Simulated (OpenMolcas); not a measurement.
# TPSSh/ANO-L-VDZP run of CrCl2O2 (SMILES [O]=[Cr](=[O])([Cl])[Cl])

Aim: the vertical electron affinity of CrCl2O2 at TPSSh/ANO-L-VDZP, from 2 runs. 

The results are computed with OpenMolcas 26.06.

9 further runs of the same task are left out: 9 set aside as unsound or not needed.

**Experimental background.**

All values here refer to the gas-phase molecule and come from reference works, so they suit a general check of a calculation better than a fine test.

The compiled enthalpy of formation from the elements is −127.68 kcal/mol at 0 K and −128.6 kcal/mol at 298.15 K [1]. The 0 K value is the closer counterpart of a calculated reaction energy, but it includes zero-point motion, which makes it less negative than a static result by roughly 1–2 kcal/mol.

Photoelectron spectroscopy gives ionisations from ligand np orbitals (chlorine 3p and oxygen 2p) at 12.73, 13.8, 14.2 and 14.8 eV [2]. The first ionisation energy of the molecule is usually put near 12 eV, so none of these four should be taken for it.

In the electronic spectrum, two bands are assigned to charge transfer from ligand np orbitals into chromium 3d π* orbitals, with maxima at 3.04 and 4.21 eV [2]. A second compilation, drawing on work of 1968, describes the absorption as a continuum with peaks at 400 and 290 nm [3], or about 3.1 and 4.3 eV. The two descriptions differ by less than 0.1 eV for either feature. These are positions of maximum absorption, to be compared with vertical excitation energies that carry appreciable intensity, and not with the onset of absorption or with the lowest excited state.

The electric dipole moment is listed as 0.47 D [4]. It is small because the contributions of the Cr–O and Cr–Cl bonds largely cancel in the near-tetrahedral molecule.

Sources

[1] a printed reference work, on standard thermodynamic properties of inorganic substances
[2] a printed reference work, on electronic spectra of transition-metal halide and oxide molecules
[3] a printed reference work, on UV-visible absorption of metal halide vapours
[4] a printed reference work, on dipole moments and liquid properties of inorganic substances

The runs below aren't set against these values.

## (1) The system as given

CrCl2O2: 5 atoms, total charge 0, spin state singlet. SMILES: `[O]=[Cr](=[O])([Cl])[Cl]`. Geometry: a GFN2-xTB relaxation, a rough one for these elements and not checked as a minimum.

Bond lengths: O1–Cr2 1.551 Å, Cr2–O3 1.551 Å, Cr2–Cl4 2.033 Å, Cr2–Cl5 2.033 Å. Angles: O1–Cr2–O3 117.6°, O1–Cr2–Cl4 108.0°, O1–Cr2–Cl5 108.1°, O3–Cr2–Cl4 108.1°, O3–Cr2–Cl5 108.0°, Cl4–Cr2–Cl5 106.6°.

## (2) Energy and gradient at TPSSh/ANO-L-VDZP

Contents of job.input:

```
* Cl2CrO2 Kohn-Sham DFT
&GATEWAY
Coord
5
angstrom
O        0.327290       0.017370       1.609440
Cr       0.106410      -0.097650       0.078290
O        0.926700      -1.169060      -0.687000
Cl      -1.867360      -0.463830      -0.246050
Cl       0.506960       1.713170      -0.754680
Basis=ANO-L-VDZP
Group=NoSym
&SEWARD
&SCF
KSDFT=HYB_MGGA_XC_TPSSH
Thresholds=1e-06 0.001 0.001 0.01
PrOrbitals=1 1
&ALASKA
```

The run is started by

```sh
$ export MOLCAS_MEM=1860
$ pymolcas job.input > job.log
```

The program printed:

```text
--- Start Module: gateway ---
[...]
--- Stop Module: gateway /rc=_RC_ALL_IS_WELL_ ---
[...]
      Basis functions           98
[...]
--- Start Module: scf ---
[...]
       Convergence after  22 Iterations
[...]
::    Total KS-DFT energy                           -2115.6030593752
[...]
      Total spin, S                                     0.0000000000
[...]
      Total electronic charge=   74.000000
      Total            charge=   -0.000000
[...]
      Dipole Moment (debye):
      Origin of the operator (angstrom)=   -0.1429    0.1312   -0.1051
                   X= -6.8509E-01               Y=  6.3207E-01               Z= -5.0540E-01           Total=  1.0603E+00
      Quadrupole Moment (debye*angstrom):
[...]
--- Stop Module: scf /rc=_RC_ALL_IS_WELL_ ---
[...]
--- Start Module: alaska ---
[...]
 *              Molecular gradients               *
 **************************************************
  Irreducible representation: a
 ------------------------------------------------------------------------------------------
                              X                       Y                       Z
 ------------------------------------------------------------------------------------------
  O1               -1.36121472433102E-02    1.06217493929130E-02   -1.76584152898513E-02
  CR2               5.05326642931614E-03   -4.44921457668102E-03    3.64707388920049E-03
  O3               -1.68729013121620E-02    1.73742501318230E-02   -4.78584040175889E-03
  CL4               3.51264252066272E-02    8.87505200516259E-03    4.61184098971490E-03
  CL5              -9.69464308077406E-03   -3.24218369530200E-02    1.41853408124639E-02
 ------------------------------------------------------------------------------------------
--- Stop Module: alaska /rc=_RC_ALL_IS_WELL_ ---
[...]
```

Run time: 4.7 min. Hardware: 1 thread of Arm Neoverse N1, shared host; peak memory 0.54 GiB.

## (3) The doublet anion, same level

Contents of job.input:

```
&GATEWAY
Coord
5
angstrom
O        0.327290       0.017370       1.609440
Cr       0.106410      -0.097650       0.078290
O        0.926700      -1.169060      -0.687000
Cl      -1.867360      -0.463830      -0.246050
Cl       0.506960       1.713170      -0.754680
Basis
ANO-L-VDZP
Group
NoSym
&SEWARD
&SCF
UHF
Charge
-1
Spin
2
KSDFT
HYB_MGGA_XC_TPSSH
Thresholds
1e-06 0.001 0.001 0.01
PrOrbitals
1 1
&ALASKA
```

The run is started by

```sh
$ export MOLCAS_MEM=1860
$ pymolcas job.input > job.log
```

The program printed:

```text
--- Start Module: gateway ---
[...]
--- Stop Module: gateway /rc=_RC_ALL_IS_WELL_ ---
[...]
      Basis functions           98
[...]
--- Start Module: scf ---
[...]
       Convergence after  21 Iterations
[...]
::    Total KS-DFT energy                           -2115.7232469801
[...]
      Total spin, S                                     0.5043715513
[...]
      Total electronic charge=   75.000000
      Total            charge=   -1.000000
[...]
      Dipole Moment (debye):
      Origin of the operator (angstrom)=   -0.1429    0.1312   -0.1051
                   X= -6.7204E-01               Y=  6.1883E-01               Z= -4.9794E-01           Total=  1.0404E+00
      Center of Charge (angstrom)
[...]
--- Stop Module: scf /rc=_RC_ALL_IS_WELL_ ---
[...]
--- Start Module: alaska ---
[...]
 *              Molecular gradients               *
 **************************************************
  Irreducible representation: a
 ------------------------------------------------------------------------------------------
                              X                       Y                       Z
 ------------------------------------------------------------------------------------------
  O1               -1.39320273827188E-02   -6.17644517758675E-03   -9.15305329476226E-02
  CR2              -1.00932807267329E-02    9.56606613174893E-03   -7.26364053692041E-03
  O3               -4.92346947554481E-02    6.41266466799202E-02    4.47324684976760E-02
  CL4               8.81797482908979E-02    1.36264386448861E-02    1.59867778837723E-02
  CL5              -1.49197454259848E-02   -8.11427062788752E-02    3.80749271031569E-02
 ------------------------------------------------------------------------------------------
--- Stop Module: alaska /rc=_RC_ALL_IS_WELL_ ---
[...]
```

Wall time 4.8 min (1 thread of Arm Neoverse N1, shared host); peak memory 0.55 GiB.

## (4) Outcome

At TPSSh/ANO-L-VDZP:

| quantity | value |
| --- | --- |
| singlet CrCl2O2: total energy | -2115.60306 Eh |
| singlet CrCl2O2: dipole moment | 1.06 D |
| singlet CrCl2O2: HOMO energy | -9.11 eV |
| singlet CrCl2O2: LUMO energy | -5.64 eV |
| singlet CrCl2O2: HOMO–LUMO gap | 3.48 eV |
| singlet CrCl2O2: largest force on an atom | 1.887 eV/Å |
| doublet anion: total energy | -2115.72325 Eh |
| doublet anion: HOMO energy (highest over α and β) | -0.83 eV |
| doublet anion: LUMO energy (lowest over α and β) | 1.72 eV |
| doublet anion: ⟨S²⟩ | 0.759 |
| vertical electron affinity (to the doublet anion) | 3.270 eV |

**Reading.** This program's gradients are faulty for this kind of reference, so any forces in the log (doublet anion) can't be trusted; the energy can. At fixed nuclei the extra electron is bound by 3.27 eV (316 kJ/mol). The largest force (singlet CrCl2O2) is 1.89 eV/Å: the shape isn't a stationary point for this species at this level. Mulliken charges (doublet anion) run from -0.52 on O1 to +0.91 on Cr2.
